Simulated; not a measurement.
# Lu: stress in a strained cell

Lu is deformed so: zz strain of -2 %. What stress and forces result, by LAPW, PAW and all-electron datasets made for the crystal?

Method: DFT PBEsol, scalar-relativistic.

## (1) The starting structure

It takes space group P6_3/mmc (No. 194, hexagonal). Conventional cell: a = 3.510 Å, b = 3.510 Å, c = 5.567 Å, α = 90.00°, β = 90.00°, γ = 120.00°. Lu (site symmetry -6m2) is surrounded by 12 Lu at 3.44 to 3.51 Å.

Structure file:

```cif
data_structure
_symmetry_space_group_name_H-M 'P6_3/mmc'
_symmetry_Int_Tables_number 194
_cell_length_a 3.5099
_cell_length_b 3.5099
_cell_length_c 5.5666
_cell_angle_alpha 90.000
_cell_angle_beta 90.000
_cell_angle_gamma 120.000
_cell_volume 59.39
loop_
_atom_site_label
_atom_site_type_symbol
_atom_site_symmetry_multiplicity
_atom_site_Wyckoff_symbol
_atom_site_fract_x
_atom_site_fract_y
_atom_site_fract_z
_atom_site_occupancy
Lu1 Lu 2 c 0.33333 0.66667 0.25000 1
```

The file gives the conventional cell by its symmetry; the runs use the cell typed in the input.

Atoms are numbered in the order of the input: Lu1, Lu2.

## (2) After the deformation

Space group P6_3/mmc before, P6_3/mmc after.

## (3) LAPW, all electrons

input.yaml reads:

```yaml
crystal:
  lattice:
    - [3.5098988894, 0.0, 0.0]
    - [-1.7549494447, 3.039661603, 0.0]
    - [0.0, 0.0, 5.455268]
  atoms:
    - { symbol: Lu, position: [0.3333333333, 0.6666666667, 0.25] }
    - { symbol: Lu, position: [0.6666666667, 0.3333333333, 0.75] }
kpoints:
  mp_grid: { grid: [13, 13, 8] }
  band_path:
    path:
      - [0.0, 0.0, 0.0]
      - [0.5, 0.0, 0.0]
      - [0.3333333333, 0.3333333333, 0.0]
      - [0.0, 0.0, 0.0]
      - [0.0, 0.0, 0.5]
      - [0.5, 0.0, 0.5]
      - [0.3333333333, 0.3333333333, 0.5]
      - [0.0, 0.0, 0.5]
      - [0.5, 0.0, 0.5]
    npoints: 5
scf:
  occupations: { method: fermi_dirac, width: 0.03 }
hamiltonian:
  xc: pbesol
  pseudopotentials: { kind: all_electron, lapw: { basis_error: 0.0005 } }
output:
  forces: true
  stress: true
  eigenvalues: true
```

The run is started by

```console
> dft run input.yaml --threads 1 --pin off --max-ram 3072MiB --backend cpu --events-out ev --progress --plain --runs-dir out
```

## (4) Frozen-core PAW

input.yaml reads:

```yaml
crystal:
  lattice:
    - [3.5098988894, 0.0, 0.0]
    - [-1.7549494447, 3.039661603, 0.0]
    - [0.0, 0.0, 5.455268]
  atoms:
    - { symbol: Lu, position: [0.3333333333, 0.6666666667, 0.25] }
    - { symbol: Lu, position: [0.6666666667, 0.3333333333, 0.75] }
kpoints:
  mp_grid: { grid: [13, 13, 8] }
scf:
  occupations: { method: fermi_dirac, width: 0.03 }
hamiltonian:
  xc: pbesol
  pseudopotentials: { kind: paw }
output:
  forces: true
  stress: true
  eigenvalues: true
  efg: { contact_densities: true }
```

## (5) All-electron PAW on datasets made for the crystal

Edit input.yaml of step 4 so:

```diff
@@ -14,3 +14,3 @@
   xc: pbesol
-  pseudopotentials: { kind: paw }
+  pseudopotentials: { kind: all_electron, datasets: crystal }
 output:
```

(Steps that only read results are left out.)

What does the calculation give? Wanted: pressure; largest shear or deviatoric stress.

As calculated:

| quantity | value |
| --- | --- |
| pressure | LAPW -2.65, PAW -2.66, crystal datasets -2.65 GPa |
| largest shear or deviatoric stress (LAPW) | 0.08 GPa |

In words: The largest part of the stress beyond the pressure is 0.08 GPa in size, in the zz component; the atoms are carried along and not relaxed. No run of the undeformed cell stands beside it, so the pressure holds what the given cell had before the change. PAW: stress within 0.01 GPa of LAPW. Crystal datasets: stress within 0.01 GPa of LAPW. Spin-orbit coupling is left out, though the cell holds Lu; in elements this heavy it can shift bands and gaps by tenths of an eV.

**Sources of the measured values.**

The values below are compiled ones from reference works and refer to bulk metal. The hcp phase is the stable form of lutetium at ambient pressure.

At 297 K the lattice constants are a = 3.5052 Å and c = 5.5494 Å [1], so the axial ratio lies below the ideal value for close-packed spheres. Thermal expansion, much stronger along c than along a, and zero-point motion make this cell larger than a static one, by roughly 0.3 % in mean length.

The density is given as 9.842 g/cm³ [3], as 9.84 g/cm³ [4], and as 9.842 g/cm³ at 20 °C [5]. These figures differ only in rounding, and they match the density implied by the cell. Because reference works often copy one another, the agreement is not independent confirmation.

The standard entropy at 298 K is 51.0 J/(mol K) [6]. The 4f shell of lutetium is full, so this entropy contains no contribution from disordered 4f moments. The standard enthalpy of sublimation to gaseous atoms is 427.6 kJ/mol [7].

The bulk modulus at room temperature is 47.6 GPa [2].

Lutetium readily dissolves hydrogen, which expands the lattice, so measured values depend on the purity of the metal. The compiled values suit a general comparison with calculation better than a fine test.

Sources

[1] a printed reference work, on crystal structure data of rare earth metals
[2] a printed reference work, on magnetic and structural properties of rare earth metals
[3] a printed reference work, on physical and magnetic constants of rare-earth metals
[4] a printed reference work, on magnetic properties of rare earth metals
[5] a printed reference work, on unit conversions and physical properties of metals
[6] a printed reference work, on thermodynamic properties of rare-earth metals
[7] a printed reference work, on standard thermodynamic properties of inorganic substances

Timing: 3 timed runs behind this (inputs of 2 atoms) took 23 to 83 s of wall time each, on one thread of Arm Neoverse N1. The hosts were shared, so the times are rough. The program was a development build.
